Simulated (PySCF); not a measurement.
# CS (carbon monosulfide) at CCSDT/STO-3G

Aim: the vertical singlet–triplet gap of CS (carbon monosulfide) at CCSDT/STO-3G, from 2 runs. Input form: a Python script.

Program for the calculation: PySCF 2.14.0.

22 further runs of the same task are left out: 13 that didn't finish, 9 set aside as unsound or not needed.

**Experimental background.**

Carbon monosulfide is a diatomic molecule, described here in the gas phase. The values are compiled ones from reference works.

The equilibrium distance between carbon and sulfur is given as 1.53 Å [5], and a second compilation puts the bond length at 1.5349 Å [7], which rounds to the same figure. The rotational constant of the vibrational ground state, B₀, is 0.817085 cm⁻¹ [9]. Zero-point vibration makes B₀ smaller, by roughly 0.4 %, than the constant Bₑ that follows from a calculated equilibrium bond length.

The electric dipole moment is listed as 1.958 D [4] and as 1.98 D [5], a difference of about 0.02 D.

For the first ionisation energy, one compilation gives 11.33 ± 0.01 eV [1] and another 11.71 eV [2]. The higher figure is an old one and lies well above the usual value of about 11.3 eV, so the lower is to be preferred. Electron spectroscopy gives a vertical ionisation energy of 11.4 eV for the outermost valence shell [3]; this refers to ionisation at the geometry of the neutral molecule, and is to be compared with a calculation in which the ion is not allowed to relax. The electron affinity is small, at 0.21 eV [6] or 0.20 eV [2].

The energy needed to break the molecule into its atoms is listed as 173.6 ± 3.5 kcal/mol [7], an old value; more recent work places it slightly lower. The proton affinity, which measures the energy released when the gaseous molecule takes up a proton, is 791.5 kJ/mol [8].

Sources

[1] a printed reference work, on ionization potentials of gas-phase molecules
[2] a printed reference work, on absolute electronegativity and hardness of atoms and ligands
[3] a printed reference work, on molecular photoionization in astrophysics and aeronomy
[4] a printed reference work, on electric dipole moments of small molecules
[5] a printed reference work, on bond lengths and dipole moments of small molecules
[6] a printed reference work, on molecular dipole moments, polarizabilities and electron affinities
[7] a printed reference work, on bond lengths and energies of heteronuclear diatomics
[8] a printed reference work, on gas-phase proton affinities of small molecules
[9] a printed reference work, on infrared, rotational and Raman spectroscopy of small molecules

The runs below aren't set against these values.

### 1 Starting point

The species is CS (2 atoms), meant as a singlet with charge 0. SMILES: `[C-]#[S+]`. The bond length is the measured one.

Bond lengths: C1–S2 1.535 Å.

### 2 A single-point energy at CCSDT/STO-3G

Input file job.py:

```python
from pyscf import gto, cc

mol = gto.M(
    atom='''
C      0.000000     0.000000     0.000000
S      0.000000     0.000000     2.900618
''',
    max_memory=1860,
    verbose=3,
    basis='sto-3g',
    charge=0,
    unit='bohr',
)

mf = mol.RHF()
mf.conv_tol = 1e-10
mf.kernel()
if not mf.converged:
    mf = mf.newton().run(mf.mo_coeff, mf.mo_occ)

mycc = cc.CCSDT(mf, frozen=6)
mycc.kernel()
e_final = mycc.e_tot
print(f'total energy: {e_final:.8f} hartree')
```

Command:

```
$ OMP_NUM_THREADS=1 python job.py
```

What it wrote:

```text
converged SCF energy = -430.471303816543
_make_eris_incore_RCCSDT

WARN: A large `blksize` is being used, which may cause large memory consumption
      for storing contraction intermediates. If memory is sufficient, consider using
      `pyscf.cc.rccsdt_highm.RCCSDT` instead.

WARN: A large `blksize_oovv` is being used, which may cause large memory consumption
      for storing contraction intermediates. If memory is sufficient, consider using
      `pyscf.cc.rccsdt_highm.RCCSDT` instead.

WARN: A large `blksize_oooo` is being used, which may cause large memory consumption
      for storing contraction intermediates. If memory is sufficient, consider using
      `pyscf.cc.rccsdt_highm.RCCSDT` instead.

RCCSDT converged
E(RCCSDT) = -430.6046602066817   E_corr = -0.1333563901383892
E_corr(same-spin) = -0.0262721826215071
E_corr(oppo-spin) = -0.107084207516882
total energy: -430.60466021 hartree
```

It took 0.86 s on 1 thread of Arm Neoverse V1, shared host; peak memory 0.12 GiB.

### 3 The triplet, same level

Input file calc.py:

```python
from pyscf import gto, cc

mol = gto.Mole()
mol.atom = '''
C      0.000000     0.000000     0.000000
S      0.000000     0.000000     2.900618
'''
mol.max_memory = 1860
mol.unit = 'bohr'
mol.basis = 'sto-3g'
mol.verbose = 4
mol.spin = 2
mol.build()

hf = mol.UHF()
hf.conv_tol = 1e-10
hf.kernel()
if not hf.converged:
    hf = hf.newton().run(hf.mo_coeff, hf.mo_occ)

mycc = cc.CCSDT(hf, frozen=6)
mycc.kernel()
e_tot = mycc.e_tot
print('Final energy', e_tot)
```

Command:

```
$ OMP_NUM_THREADS=1 python calc.py
```

What it wrote:

```text
PySCF version 2.14.0

[INPUT] num. atoms = 2
[INPUT] num. electrons = 22
[INPUT] charge = 0
[INPUT] spin (= nelec alpha-beta = 2S) = 2
[INPUT] symmetry False subgroup None
[INPUT] Mole.unit = bohr
[INPUT] Symbol           X                Y                Z      unit          X                Y                Z       unit  Magmom
[INPUT]  1 C      0.000000000000   0.000000000000   0.000000000000 AA    0.000000000000   0.000000000000   0.000000000000 Bohr   0.0
[INPUT]  2 S      0.000000000000   0.000000000000   1.534940943184 AA    0.000000000000   0.000000000000   2.900618000000 Bohr   0.0

nuclear repulsion = 33.0963953198939
number of shells = 8
number of NR pGTOs = 42
number of NR cGTOs = 14
basis = sto-3g
ecp = {}

******** <class 'pyscf.scf.uhf.UHF'> ********
method = UHF
initial guess = minao
damping factor = 0
level_shift factor = 0
DIIS = <class 'pyscf.scf.diis.CDIIS'>
diis_start_cycle = 1
diis_space = 8
diis_damp = 0
SCF conv_tol = 1e-10
SCF conv_tol_grad = None
SCF max_cycles = 50
direct_scf = True
direct_scf_tol = 1e-13
number electrons alpha = 12  beta = 10
Set gradient conv threshold to 1e-05
init E= -430.277848910265

[... the frontier-level lines of each cycle are left out ...]


[... 130 lines left out ...]
converged SCF energy = -430.401116721602  <S^2> = 2.5042179  2S+1 = 3.3191673
[... 17 lines left out ...]
WARN: A large `blksize_v_aaa` is being used, which may cause large memory consumption
[... 3 lines left out ...]
WARN: A large `blksize_v_aab` is being used, which may cause large memory consumption
[... 11 lines left out ...]
Init t2, MP2 energy = -0.0383991025937134
[... 23 lines left out ...]
UCCSDT converged
[... 3 lines left out ...]
Final energy -430.4759427991581
```

Wall time 1.1 s (1 thread of Arm Neoverse V1, shared host); peak memory 0.12 GiB.

### 4 Results

At CCSDT/STO-3G, 6 core orbitals frozen:

| quantity | value |
| --- | --- |
| singlet: total energy | -430.60466 Eh |
| singlet: dipole moment (Hartree–Fock density) | 0.93 D |
| singlet: HOMO energy (Hartree–Fock orbitals) | -9.27 eV |
| singlet: LUMO energy (Hartree–Fock orbitals) | 6.84 eV |
| singlet: HOMO–LUMO gap (Hartree–Fock orbitals) | 16.11 eV |
| singlet: correlation energy (6 core orbitals frozen) | -133.4 mEh |
| singlet: T1 diagnostic | 0.024 |
| triplet: total energy | -430.47594 Eh |
| triplet: dipole moment (Hartree–Fock density) | 0.47 D |
| triplet: HOMO energy (Hartree–Fock orbitals) (highest over α and β) | -4.90 eV |
| triplet: LUMO energy (Hartree–Fock orbitals) (lowest over α and β) | 6.09 eV |
| triplet: correlation energy (6 core orbitals frozen) | -74.8 mEh |
| triplet: ⟨S²⟩ of the reference determinant | 2.504 |
| triplet: T1 diagnostic | 0.075 |
| vertical energy of the triplet above the singlet | 3.503 eV |

In words: At this shape the triplet lies 3.50 eV (81 kcal/mol) above the singlet. In a minimal basis such a difference can be off by several eV, whatever the method. The T1 diagnostic (singlet) of 0.024 is above the customary mark for such species, so a single reference may not serve. ⟨S²⟩ (triplet) is 2.50 where a pure triplet has 2.00: the reference is spin-contaminated. The T1 diagnostic (triplet) of 0.075 is above the customary mark for such species, so a single reference may not serve.
